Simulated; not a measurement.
# C₅H₁₂: energies up the ladder

Aim: energies up the ladder, for C₅H₁₂, with the cost of each level.

Computed with an electronic-structure code (the levels named in each step, unless a step's input says otherwise).

**Experimental background.**

Q: What is its enthalpy of formation?
A: Compiled values for the gas, formed from the elements, are $-133.4$ kJ/mol at $0$ K [1] and $-39.67$ kcal/mol at $298.15$ K [2]. The latter is about $0.5$ kcal/mol less negative than the usual room-temperature value.

Q: How long are the bonds?
A: A reference work gives $1.537$ Å for C–C and $1.114$ Å for C–H in the free molecule [5]. Vibrational averaging makes a measured C–H distance longer than the equilibrium one, typically by one or two hundredths of an ångström.

Q: How strongly is methyl rotation hindered?
A: The compiled barrier to rotation about a C–C bond is $17.6$ kJ/mol [6]. This is an older value, and other determinations differ from it.

Q: What is the activation energy for losing a hydrogen atom to a methyl radical?
A: Arrhenius fits to gas kinetics give $12$ kcal/mol [3], or about $50$ kJ/mol, and $67 \pm 2$ kJ/mol over $404$–$953$ K [4]. Both are effective activation energies, not barrier heights on the potential surface.

Q: Does the attacking radical matter?
A: Yes. For abstraction by $\mathrm{CF_3}$, which also leaves the neopentyl radical, the compiled activation energy is $8.4$ kcal/mol [3], lower than either value for methyl.

Sources

[1] a printed reference work, on standard thermodynamic properties of substances
[2] a printed reference work, on heats and free energies of formation of compounds
[3] a printed reference work, on gas-phase hydrogen abstraction by radicals from silanes
[4] a printed reference work, on Arrhenius parameters of methyl radical hydrogen abstraction
[5] a printed reference work, on fitting interatomic potentials for hydrocarbons
[6] a printed reference work, on rotational constants, vibrational frequencies and rotation barriers of molecules

This is context; the session makes no direct comparison.

### Step 1. The starting structure

Bond lengths (14 of 16 bonds, heavy atoms first): C1–C2 1.529 Å, C2–C3 1.531 Å, C2–C4 1.530 Å, C2–C5 1.530 Å, C1–H6 1.088 Å, C1–H7 1.085 Å, C1–H8 1.090 Å, C3–H9 1.085 Å, C3–H10 1.086 Å, C3–H11 1.088 Å, C4–H12 1.088 Å, C4–H13 1.090 Å, C4–H14 1.085 Å, C5–H15 1.091 Å. Angles (14 of 30 angles, heavy atoms first): C1–C2–C3 109.6°, C1–C2–C4 109.5°, C1–C2–C5 109.4°, C3–C2–C4 109.3°, C3–C2–C5 109.5°, C4–C2–C5 109.5°, C2–C1–H6 110.6°, C2–C1–H7 110.7°, C2–C1–H8 110.5°, C2–C3–H9 110.8°, C2–C3–H10 110.7°, C2–C3–H11 110.6°, C2–C4–H12 110.6°, C2–C4–H13 110.4°.

Coordinates:

```xyz
17

C    -0.3470   -0.4557    1.4187
C     0.0000   -0.0007    0.0008
C     0.1328    1.5238   -0.0301
C    -1.1097   -0.4318   -0.9606
C     1.3238   -0.6363   -0.4279
H    -1.2876   -0.0153    1.7426
H    -0.4462   -1.5352    1.4625
H     0.4325   -0.1527    2.1176
H     0.3794    1.8688   -1.0288
H    -0.7995    1.9962    0.2666
H     0.9192    1.8527    0.6460
H    -2.0596    0.0138   -0.6729
H    -1.2221   -1.5159   -0.9505
H    -0.8833   -0.1199   -1.9749
H     1.2433   -1.7243   -0.4194
H     2.1254   -0.3420    0.2463
H     1.5902   -0.3203   -1.4364
```

### Step 2. A rough first relaxation, PBE-D4/def2-SVPD

Contents of input.yaml:

```yaml
crystal:
  periodic: [false, false, false]
  atoms:
    - { symbol: C, position_ang: [-0.34696, -0.45566, 1.41868] }
    - { symbol: C, position_ang: [0.0, -0.00071, 0.00079] }
    - { symbol: C, position_ang: [0.13279, 1.52385, -0.03009] }
    - { symbol: C, position_ang: [-1.10969, -0.43182, -0.96061] }
    - { symbol: C, position_ang: [1.32385, -0.63634, -0.42794] }
    - { symbol: H, position_ang: [-1.28761, -0.01531, 1.74262] }
    - { symbol: H, position_ang: [-0.44624, -1.53523, 1.46247] }
    - { symbol: H, position_ang: [0.43254, -0.15275, 2.11765] }
    - { symbol: H, position_ang: [0.37936, 1.86883, -1.02881] }
    - { symbol: H, position_ang: [-0.7995, 1.99615, 0.26656] }
    - { symbol: H, position_ang: [0.9192, 1.85275, 0.64596] }
    - { symbol: H, position_ang: [-2.05958, 0.01382, -0.67291] }
    - { symbol: H, position_ang: [-1.22209, -1.51588, -0.95051] }
    - { symbol: H, position_ang: [-0.88335, -0.11994, -1.97489] }
    - { symbol: H, position_ang: [1.24327, -1.72432, -0.41939] }
    - { symbol: H, position_ang: [2.12538, -0.34201, 0.24629] }
    - { symbol: H, position_ang: [1.59025, -0.32031, -1.43644] }
basis:
  gaussian: { orbitals: def2-SVPD }
hamiltonian:
  xc: pbe
  dispersion: d4
relax:
  f_tol: 0.03
  max_steps: 200
```

Command:

```
$ dft run input.yaml --threads 8 --pin off --max-ram 22528MiB --backend cpu --events-out ev --progress --plain --runs-dir out
```

The program printed, shortened:

```text
Warning: RAYON_NUM_THREADS=8 ignored (pool sized by the plan → 8); use --threads N
[...]
Functional definition: PBE
[...]
1613 factors; their error is unknown
[...]
mean field -5369.91879562 eV, -197.3408758773 hartree, gradient 2.4e-5 eV, S^2 0.000000; 0 other end points of the search recorded, 0 dependent functions left out
[...]
reference -5369.91884665 eV, -197.3408777527 hartree; 21, 21 occupied and 175, 175 virtual orbitals, 1613 factors
relax step   1: F+E_penalty+E_count = -5370.25720770 eV  Δ(F+E_penalty+E_count) = +0.000e0 eV  max|allowed force component| = 7.492e-1 eV/Å  Δτ_max = 0.0000 Å  (28 SCF iters, accepted)
[...]
Atom 9 at    -0.810779     2.023181     0.277720 Å, force     0.002154    -0.000990    -0.000700 eV/Å
Atom 10 at     0.932485     1.877351     0.657170 Å, force    -0.001840    -0.000583    -0.001628 eV/Å
Atom 11 at    -2.089337     0.011713    -0.680059 Å, force     0.002070    -0.000995    -0.000620 eV/Å
Atom 12 at    -1.237945    -1.536827    -0.965247 Å, force     0.000223     0.002453    -0.000237 eV/Å
Atom 13 at    -0.892036    -0.120753    -2.004131 Å, force    -0.000602    -0.000543     0.002341 eV/Å
Atom 14 at     1.263747    -1.746035    -0.421706 Å, force     0.000339     0.002382     0.000259 eV/Å
Atom 15 at     2.154895    -0.344962     0.246942 Å, force    -0.001776    -0.000537    -0.001589 eV/Å
Atom 16 at     1.609622    -0.328024    -1.457932 Å, force    -0.000595    -0.000847     0.002199 eV/Å
Dipole moment:    -0.000001    -0.000001     0.000000 e Å
```

It took 7 s on 8 threads of Intel Xeon Platinum 8488C (Sapphire Rapids), shared host; peak memory 0.28 GiB.

The steps of the relaxation:

| step | energy from step 1 (eV) | largest force component (eV/Å) |
| --- | --- | --- |
| 1 | 0.0000 | 0.7492 |
| 2 | -0.0806 | 0.2153 |
| 3 | -0.0882 | 0.0051 |

Step 1 is the start.

Before: Bond lengths (14 of 16 bonds, heavy atoms first): C1–C2 1.529 Å, C2–C3 1.531 Å, C2–C4 1.530 Å, C2–C5 1.530 Å, C1–H6 1.088 Å, C1–H7 1.085 Å, C1–H8 1.090 Å, C3–H9 1.085 Å, C3–H10 1.086 Å, C3–H11 1.088 Å, C4–H12 1.088 Å, C4–H13 1.090 Å, C4–H14 1.085 Å, C5–H15 1.091 Å. Angles (14 of 30 angles, heavy atoms first): C1–C2–C3 109.6°, C1–C2–C4 109.5°, C1–C2–C5 109.4°, C3–C2–C4 109.3°, C3–C2–C5 109.5°, C4–C2–C5 109.5°, C2–C1–H6 110.6°, C2–C1–H7 110.7°, C2–C1–H8 110.5°, C2–C3–H9 110.8°, C2–C3–H10 110.7°, C2–C3–H11 110.6°, C2–C4–H12 110.6°, C2–C4–H13 110.4°.

After: Bond lengths (14 of 16 bonds, heavy atoms first): C1–C2 1.540 Å, C2–C3 1.540 Å, C2–C4 1.540 Å, C2–C5 1.540 Å, C1–H6 1.108 Å, C1–H7 1.108 Å, C1–H8 1.108 Å, C3–H9 1.108 Å, C3–H10 1.108 Å, C3–H11 1.108 Å, C4–H12 1.108 Å, C4–H13 1.108 Å, C4–H14 1.108 Å, C5–H15 1.108 Å. Angles (14 of 30 angles, heavy atoms first): C1–C2–C3 109.5°, C1–C2–C4 109.5°, C1–C2–C5 109.5°, C3–C2–C4 109.5°, C3–C2–C5 109.5°, C4–C2–C5 109.5°, C2–C1–H6 111.1°, C2–C1–H7 111.1°, C2–C1–H8 111.1°, C2–C3–H9 111.1°, C2–C3–H10 111.1°, C2–C3–H11 111.1°, C2–C4–H12 111.1°, C2–C4–H13 111.1°.

### Step 3. Relaxation, PBE0-D4/def2-TZVPD

Contents of input.yaml:

```yaml
crystal:
  periodic: [false, false, false]
  atoms:
    - { symbol: C, position_ang: [-0.35023061, -0.45658015, 1.42829783] }
    - { symbol: C, position_ang: [-0.00048766, 0.00029016, -3.861e-05] }
    - { symbol: C, position_ang: [0.13425814, 1.53400235, -0.02977717] }
    - { symbol: C, position_ang: [-1.11734884, -0.43573404, -0.96635979] }
    - { symbol: C, position_ang: [1.33135267, -0.64047611, -0.43231765] }
    - { symbol: H, position_ang: [-1.30625362, -0.01092348, 1.76646735] }
    - { symbol: H, position_ang: [-0.45289052, -1.55825123, 1.48055254] }
    - { symbol: H, position_ang: [0.43685469, -0.1552834, 2.14709048] }
    - { symbol: H, position_ang: [0.38571388, 1.89243136, -1.04724322] }
    - { symbol: H, position_ang: [-0.81077934, 2.02318117, 0.27772018] }
    - { symbol: H, position_ang: [0.93248549, 1.87735108, 0.65717034] }
    - { symbol: H, position_ang: [-2.08933748, 0.01171349, -0.68005867] }
    - { symbol: H, position_ang: [-1.23794499, -1.53682656, -0.96524687] }
    - { symbol: H, position_ang: [-0.89203643, -0.12075328, -2.00413051] }
    - { symbol: H, position_ang: [1.26374708, -1.74603504, -0.42170641] }
    - { symbol: H, position_ang: [2.1548951, -0.34496227, 0.24694201] }
    - { symbol: H, position_ang: [1.60962244, -0.32802406, -1.45793182] }
basis:
  gaussian: { orbitals: def2-TZVPD }
hamiltonian:
  xc: pbe0
  dispersion: d4
relax:
  f_tol: 0.004
  max_steps: 150
```

Command:

```
$ dft run input.yaml --threads 8 --pin off --max-ram 22528MiB --backend cpu --events-out ev --progress --plain --runs-dir out
```

The program printed:

```text
Warning: RAYON_NUM_THREADS=8 ignored (pool sized by the plan → 8); use --threads N
The last accepted step is kept in <dir> (removed where the run ends without a failure and the disk answers)
Engine: dft, x86_64-unknown-linux-gnu
Functional definition: PBE0
  parameter a = 0.25
  parameter kappa = 0.804
  parameter beta = 0.06672455060314922
  exchange = (1 - a)*pbe_x(kappa = kappa, mu = beta*pi^2/3) + a*exact_x
  correlation = pbe_c(beta = beta)
1482 factors; their error is unknown
mean field evaluation 1: about -5363.1721 eV, gradient 7.5e1 eV
mean field evaluation 2: about -5353.2938 eV, gradient 9.5e1 eV
mean field evaluation 4: about -5376.5908 eV, gradient 4.9e0 eV
mean field evaluation 8: about -5376.6380 eV, gradient 4.6e-2 eV
mean field evaluation 16: about -5376.5935 eV, gradient 3.7e-5 eV
mean field -5376.59350001 eV, -197.5861667393 hartree, gradient 3.7e-5 eV, S^2 0.000000; 0 other end points of the search recorded, 0 dependent functions left out
the calculation of the forces begins
reference -5376.59354150 eV, -197.5861682643 hartree; 21, 21 occupied and 272, 272 virtual orbitals, 1482 factors
relax step   1: F+E_penalty+E_count = -5376.87471201 eV  Δ(F+E_penalty+E_count) = +0.000e0 eV  max|allowed force component| = 4.519e-1 eV/Å  Δτ_max = 0.0000 Å  (27 SCF iters, accepted)
these checks for a lower state are left out or cut short: starts, cluster_reference, orbital_swaps, neighbouring_geometries, increment
1482 factors; their error is unknown
mean field -5376.63876189 eV, -197.5878300826 hartree, gradient 6.9e-6 eV, S^2 0.000000; 0 other end points of the search recorded, 0 dependent functions left out
the calculation of the forces begins
reference -5376.63880328 eV, -197.5878316040 hartree; 21, 21 occupied and 272, 272 virtual orbitals, 1482 factors
relax step   2: F+E_penalty+E_count = -5376.92141767 eV  Δ(F+E_penalty+E_count) = -4.671e-2 eV  max|allowed force component| = 1.267e-1 eV/Å  Δτ_max = 0.0172 Å  (31 SCF iters, accepted)
these checks for a lower state are left out or cut short: starts, cluster_reference, orbital_swaps, neighbouring_geometries, increment
1482 factors; their error is unknown
mean field -5376.64221473 eV, -197.5879569723 hartree, gradient 6.9e-6 eV, S^2 0.000000; 0 other end points of the search recorded, 0 dependent functions left out
the calculation of the forces begins
reference -5376.64225610 eV, -197.5879584925 hartree; 21, 21 occupied and 272, 272 virtual orbitals, 1482 factors
relax step   3: F+E_penalty+E_count = -5376.92543593 eV  Δ(F+E_penalty+E_count) = -4.018e-3 eV  max|allowed force component| = 9.227e-3 eV/Å  Δτ_max = 0.0065 Å  (30 SCF iters, accepted)
these checks for a lower state are left out or cut short: starts, cluster_reference, orbital_swaps, neighbouring_geometries, increment
1482 factors; their error is unknown
mean field evaluation 32: about -5376.6889 eV, gradient 5.4e-4 eV
mean field -5376.64222391 eV, -197.5879573096 hartree, gradient 6.9e-6 eV, S^2 0.000000; 0 other end points of the search recorded, 0 dependent functions left out
the calculation of the forces begins
reference -5376.64226528 eV, -197.5879588299 hartree; 21, 21 occupied and 272, 272 virtual orbitals, 1482 factors
relax step   4: F+E_penalty+E_count = -5376.92544066 eV  Δ(F+E_penalty+E_count) = -4.727e-6 eV  max|allowed force component| = 2.322e-3 eV/Å  Δτ_max = 0.0002 Å  (30 SCF iters, accepted)
1482 factors; their error is unknown
mean field -5376.64222391 eV, -197.5879573096 hartree, gradient 6.9e-6 eV, S^2 0.000000; 1 other end points of the search recorded, 0 dependent functions left out
the calculation of the forces begins
reference -5376.64226528 eV, -197.5879588299 hartree; 21, 21 occupied and 272, 272 virtual orbitals, 1482 factors
Total energy: -5376.92548203 eV, -197.5983668536 hartree
Atom 0 at    -0.347120    -0.452510     1.415419 Å, force     0.000493     0.000680    -0.002130 eV/Å
Atom 1 at    -0.000494     0.000301    -0.000033 Å, force     0.000014     0.000005    -0.000012 eV/Å
Atom 2 at     0.133053     1.520167    -0.029514 Å, force    -0.000204    -0.002322     0.000058 eV/Å
Atom 3 at    -1.107261    -0.431750    -0.957683 Å, force     0.001685     0.000664     0.001446 eV/Å
Atom 4 at     1.319356    -0.634702    -0.428357 Å, force    -0.001984     0.000955     0.000652 eV/Å
Atom 5 at    -1.291019    -0.011584     1.748595 Å, force    -0.000172    -0.000060     0.000500 eV/Å
Atom 6 at    -0.448748    -1.540399     1.465781 Å, force    -0.000167    -0.000238     0.000436 eV/Å
Atom 7 at     0.430868    -0.155040     2.124370 Å, force    -0.000014    -0.000162     0.000504 eV/Å
Atom 8 at     0.381513     1.873032    -1.034561 Å, force     0.000101     0.000516    -0.000096 eV/Å
Atom 9 at    -0.800630     2.002287     0.274069 Å, force    -0.000057     0.000534    -0.000019 eV/Å
Atom 10 at     0.921351     1.858259     0.649196 Å, force     0.000090     0.000515     0.000079 eV/Å
Atom 11 at    -2.066698     0.010148    -0.673827 Å, force    -0.000458    -0.000142    -0.000247 eV/Å
Atom 12 at    -1.225221    -1.519155    -0.956375 Å, force    -0.000326    -0.000240    -0.000345 eV/Å
Atom 13 at    -0.884101    -0.119714    -1.981987 Å, force    -0.000354    -0.000056    -0.000386 eV/Å
Atom 14 at     1.251862    -1.726340    -0.416702 Å, force     0.000432    -0.000301    -0.000070 eV/Å
Atom 15 at     2.132008    -0.341617     0.242512 Å, force     0.000506    -0.000118    -0.000114 eV/Å
Atom 16 at     1.592899    -0.326262    -1.441473 Å, force     0.000416    -0.000229    -0.000258 eV/Å
Dipole moment:    -0.000000    -0.000000     0.000000 e Å
```

Run time: 20 s. Hardware: 8 threads of Intel Xeon Platinum 8488C (Sapphire Rapids), shared host; peak memory 1 GiB.

Step by step:

| step | E - E(step 1) (eV) | largest force component (eV/Å) |
| --- | --- | --- |
| 1 | 0.0000 | 0.4519 |
| 2 | -0.0467 | 0.1267 |
| 3 | -0.0507 | 0.0092 |
| 4 | -0.0507 | 0.0023 |

Step 1 is the start.

Before: Bond lengths (14 of 16 bonds, heavy atoms first): C1–C2 1.540 Å, C2–C3 1.540 Å, C2–C4 1.540 Å, C2–C5 1.540 Å, C1–H6 1.108 Å, C1–H7 1.108 Å, C1–H8 1.108 Å, C3–H9 1.108 Å, C3–H10 1.108 Å, C3–H11 1.108 Å, C4–H12 1.108 Å, C4–H13 1.108 Å, C4–H14 1.108 Å, C5–H15 1.108 Å. Angles (14 of 30 angles, heavy atoms first): C1–C2–C3 109.5°, C1–C2–C4 109.5°, C1–C2–C5 109.5°, C3–C2–C4 109.5°, C3–C2–C5 109.5°, C4–C2–C5 109.5°, C2–C1–H6 111.1°, C2–C1–H7 111.1°, C2–C1–H8 111.1°, C2–C3–H9 111.1°, C2–C3–H10 111.1°, C2–C3–H11 111.1°, C2–C4–H12 111.1°, C2–C4–H13 111.1°.

After: Bond lengths (14 of 16 bonds, heavy atoms first): C1–C2 1.526 Å, C2–C3 1.526 Å, C2–C4 1.526 Å, C2–C5 1.526 Å, C1–H6 1.094 Å, C1–H7 1.094 Å, C1–H8 1.094 Å, C3–H9 1.094 Å, C3–H10 1.094 Å, C3–H11 1.094 Å, C4–H12 1.094 Å, C4–H13 1.094 Å, C4–H14 1.094 Å, C5–H15 1.094 Å. Angles (14 of 30 angles, heavy atoms first): C1–C2–C3 109.5°, C1–C2–C4 109.5°, C1–C2–C5 109.5°, C3–C2–C4 109.5°, C3–C2–C5 109.5°, C4–C2–C5 109.5°, C2–C1–H6 111.0°, C2–C1–H7 111.0°, C2–C1–H8 111.0°, C2–C3–H9 111.0°, C2–C3–H10 111.0°, C2–C3–H11 111.0°, C2–C4–H12 111.0°, C2–C4–H13 111.0°.

### Step 4. Relaxation, PBE0-D4/def2-SVPD

Contents of input.yaml:

```yaml
crystal:
  periodic: [false, false, false]
  atoms:
    - { symbol: C, position_ang: [-0.34712024, -0.45251012, 1.41541866] }
    - { symbol: C, position_ang: [-0.00049355, 0.00030136, -3.343e-05] }
    - { symbol: C, position_ang: [0.13305316, 1.5201673, -0.02951404] }
    - { symbol: C, position_ang: [-1.10726105, -0.43175026, -0.95768278] }
    - { symbol: C, position_ang: [1.31935641, -0.63470169, -0.42835653] }
    - { symbol: H, position_ang: [-1.2910187, -0.01158402, 1.74859497] }
    - { symbol: H, position_ang: [-0.44874801, -1.54039897, 1.46578132] }
    - { symbol: H, position_ang: [0.43086826, -0.15504042, 2.12437003] }
    - { symbol: H, position_ang: [0.38151348, 1.87303199, -1.03456132] }
    - { symbol: H, position_ang: [-0.80062986, 2.0022869, 0.27406933] }
    - { symbol: H, position_ang: [0.92135064, 1.85825874, 0.64919639] }
    - { symbol: H, position_ang: [-2.06669759, 0.01014759, -0.67382745] }
    - { symbol: H, position_ang: [-1.2252212, -1.51915547, -0.95637507] }
    - { symbol: H, position_ang: [-0.88410055, -0.1197136, -1.98198705] }
    - { symbol: H, position_ang: [1.25186163, -1.72634046, -0.41670223] }
    - { symbol: H, position_ang: [2.13200819, -0.34161716, 0.24251241] }
    - { symbol: H, position_ang: [1.59289897, -0.32626171, -1.4414732] }
basis:
  gaussian: { orbitals: def2-SVPD }
hamiltonian:
  xc: pbe0
  dispersion: d4
relax:
  f_tol: 0.004
  max_steps: 80
```

Command:

```
$ dft run input.yaml --threads 8 --pin off --max-ram 22528MiB --backend cpu --events-out ev --progress --plain --runs-dir out
```

The program printed, shortened:

```text
Warning: RAYON_NUM_THREADS=8 ignored (pool sized by the plan → 8); use --threads N
[...]
Functional definition: PBE0
[...]
1613 factors; their error is unknown
[...]
mean field -5371.24141821 eV, -197.3894813609 hartree, gradient 1.1e-5 eV, S^2 0.000000; 0 other end points of the search recorded, 0 dependent functions left out
[...]
reference -5371.24145581 eV, -197.3894827429 hartree; 21, 21 occupied and 175, 175 virtual orbitals, 1613 factors
[...]
Atom 12 at    -1.229670    -1.526427    -0.959900 Å, force     0.000040    -0.000531     0.000057 eV/Å
Atom 13 at    -0.886925    -0.119463    -1.990766 Å, force     0.000189     0.000216    -0.000452 eV/Å
Atom 14 at     1.256259    -1.734351    -0.417974 Å, force    -0.000128    -0.000516     0.000064 eV/Å
Atom 15 at     2.141018    -0.342179     0.244420 Å, force     0.000325     0.000222     0.000364 eV/Å
Atom 16 at     1.598943    -0.327049    -1.448399 Å, force     0.000029     0.000187    -0.000503 eV/Å
Dipole moment:    -0.000000     0.000000     0.000000 e Å
```

It took 9.5 s on 8 threads of Intel Xeon Platinum 8488C (Sapphire Rapids), shared host; peak memory 0.58 GiB.

The steps of the relaxation:

| step | E - E(step 1) (eV) | largest force component (eV/Å) |
| --- | --- | --- |
| 1 | 0.0000 | 0.2108 |
| 2 | -0.0084 | 0.0564 |
| 3 | -0.0091 | 0.0005 |

Step 1 is the start.

Before: Bond lengths (14 of 16 bonds, heavy atoms first): C1–C2 1.526 Å, C2–C3 1.526 Å, C2–C4 1.526 Å, C2–C5 1.526 Å, C1–H6 1.094 Å, C1–H7 1.094 Å, C1–H8 1.094 Å, C3–H9 1.094 Å, C3–H10 1.094 Å, C3–H11 1.094 Å, C4–H12 1.094 Å, C4–H13 1.094 Å, C4–H14 1.094 Å, C5–H15 1.094 Å. Angles (14 of 30 angles, heavy atoms first): C1–C2–C3 109.5°, C1–C2–C4 109.5°, C1–C2–C5 109.5°, C3–C2–C4 109.5°, C3–C2–C5 109.5°, C4–C2–C5 109.5°, C2–C1–H6 111.0°, C2–C1–H7 111.0°, C2–C1–H8 111.0°, C2–C3–H9 111.0°, C2–C3–H10 111.0°, C2–C3–H11 111.0°, C2–C4–H12 111.0°, C2–C4–H13 111.0°.

After: Bond lengths (14 of 16 bonds, heavy atoms first): C1–C2 1.530 Å, C2–C3 1.530 Å, C2–C4 1.530 Å, C2–C5 1.530 Å, C1–H6 1.100 Å, C1–H7 1.100 Å, C1–H8 1.100 Å, C3–H9 1.100 Å, C3–H10 1.100 Å, C3–H11 1.100 Å, C4–H12 1.100 Å, C4–H13 1.100 Å, C4–H14 1.100 Å, C5–H15 1.100 Å. Angles (14 of 30 angles, heavy atoms first): C1–C2–C3 109.5°, C1–C2–C4 109.5°, C1–C2–C5 109.5°, C3–C2–C4 109.5°, C3–C2–C5 109.5°, C4–C2–C5 109.5°, C2–C1–H6 111.1°, C2–C1–H7 111.1°, C2–C1–H8 111.1°, C2–C3–H9 111.1°, C2–C3–H10 111.1°, C2–C3–H11 111.1°, C2–C4–H12 111.1°, C2–C4–H13 111.1°.

(Part 1 of 2 ends here.)
